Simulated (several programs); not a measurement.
What each method gives for CdS (wurtzite)

Measured values to be reproduced:
- band gap: 2.48 eV (direct gap; 300 K; a printed reference work on semiconductor band gaps, excitons and lattice parameters)
- volume: 24.87 Å³ an atom (from the lattice constants; hexagonal a; 300 K; a printed reference work on shell growth on core/shell semiconductor nanocrystals)

CdS (wurtzite), relaxed with r2SCAN in the unnamed code, was computed with several methods. It is hexagonal, P6_3mc (No. 186); conventional cell a = 4.165 Å, c = 6.766 Å, 25.41 Å³ an atom. Around Cd lie 4 S at 2.54–2.55 Å; around S lie 4 Cd at 2.54–2.55 Å. The values are computed, spin-unpolarised.

```
CELL_PARAMETERS angstrom
4.16460 0.00000 0.00000
-2.08230 3.60665 0.00000
0.00000 0.00000 6.76601
ATOMIC_POSITIONS crystal
Cd 0.33333 0.66667 0.99904
Cd 0.66667 0.33333 0.49904
S 0.33333 0.66667 0.37596
S 0.66667 0.33333 0.87596
```

Gaps and times are for a single point on this cell; volume and bulk modulus come from each method's own relaxation or energy curve at fixed shape, which is too stiff where a cell has free coordinates or axes. Times are rough, from shared hosts (Arm Neoverse V1; Arm Neoverse V2). A dagger marks a closed or tiny gap in a crystal that DFT finds insulating: a failure of the method or a wrong SCF state. A double dagger marks a value from a curve with shape and coordinates held. A star marks a curve whose lowest point is an end point. PM6 (MOPAC), PM7 (MOPAC), GFN1-xTB (tblite), GFN2-xTB (tblite) treat a cluster of cells at its zone centre, which samples few k points: where these miss a band edge, the gap comes out too large for that reason alone. Gaps from k meshes are read at a limited set of points (mesh, symmetry points, PBE's band edges), so each method's own least gap may be somewhat smaller. Force fields have no electrons; where one was fitted to this phase, its volume and modulus reflect the fit. xTB and the PM methods were fitted mostly to molecules, and can miss a solid's gap by electronvolts. Minimal bases can be far off for gaps. Times of the plane-wave ladder aren't listed, since it ran on unlike processors and cards. GLLB-SC's gap includes the derivative discontinuity. G0W0 is at finite bands, cutoff and mesh. d marks a direct gap, i an indirect one (no mark: not told apart), a dash a value that wasn't computed or didn't pass its checks.

```
                              method              kind  gap (eV)  own volume (Å³/atom)  bulk modulus (GPa)  atoms computed  processor time
            CdTeZnSeHgS0.sw (LAMMPS)       force field         –                 24.83                 61‡               4               –
light PBE (260 eV and a coarse mesh)  light plane-wave    1.20 d                     –                   –               4             2 s
                   GFN1-xTB (tblite)     tight binding     0.00†                27.30‡                 41‡         cluster               –
                   GFN2-xTB (tblite)     tight binding     0.39†               27.84*‡                24*‡         cluster               –
                      PBE/SZV (CP2K)       small basis    0.89 d                25.39‡                 73‡               4               –
                         PM7 (MOPAC)    semi-empirical      6.61                25.79‡                120‡         cluster               –
                         PM6 (MOPAC)    semi-empirical      2.72                     –                   –         cluster               –
                                 PBE         semilocal    1.17 d                 26.03                 53‡               4               –
                     PBE/DZVP (CP2K)       small basis    1.14 d                26.57‡                 53‡               4               –
                              r2SCAN         semilocal    1.63 d                 25.41                 60‡               4               –
              PBE/single zeta (GPAW)       small basis    1.18 d                     –                   –               4               –
                      GLLB-SC (GPAW)   model potential      2.40                     –                   –               4               –
  G0W0@PBE (140 eV screening cutoff)         many-body      1.93                     –                   –               4               –
```

Against r2SCAN (1.63 eV) and with closed or daggered gaps left aside, the nearest gap at the points sampled is that of G0W0@PBE (140 eV screening cutoff) (+0.30 eV) and the farthest that of PM7 (MOPAC) (+4.98 eV). r2SCAN is only a yardstick of convenience: semilocal gaps usually lie below measured ones, which GLLB-SC and hybrids aim to mend.

Volumes against r2SCAN's: CdTeZnSeHgS0.sw (LAMMPS) -2.3 %, PBE +2.5 %.

Comparison with experiment:
- Band gap, measured 2.48 eV: light PBE (260 eV and a coarse mesh) -1.28 eV, GFN1-xTB (tblite) -2.48 eV, GFN2-xTB (tblite) -2.09 eV, PBE/SZV (CP2K) -1.59 eV, PM7 (MOPAC) +4.13 eV, PM6 (MOPAC) +0.24 eV, PBE -1.31 eV, PBE/DZVP (CP2K) -1.34 eV, r2SCAN -0.85 eV, PBE/single zeta (GPAW) -1.30 eV, GLLB-SC (GPAW) -0.08 eV, G0W0@PBE (140 eV screening cutoff) -0.55 eV.
- Volume, measured 24.87 Å³ an atom: CdTeZnSeHgS0.sw (LAMMPS) -0.1 %, PBE +4.7 %, r2SCAN +2.2 %.
The calculations are for a static lattice; samples hold vibrations, temperature and, in optical gaps, excitons. A measured value is shown where most reports agree with it, and only for the quantities listed.

Spin-orbit coupling is left out.
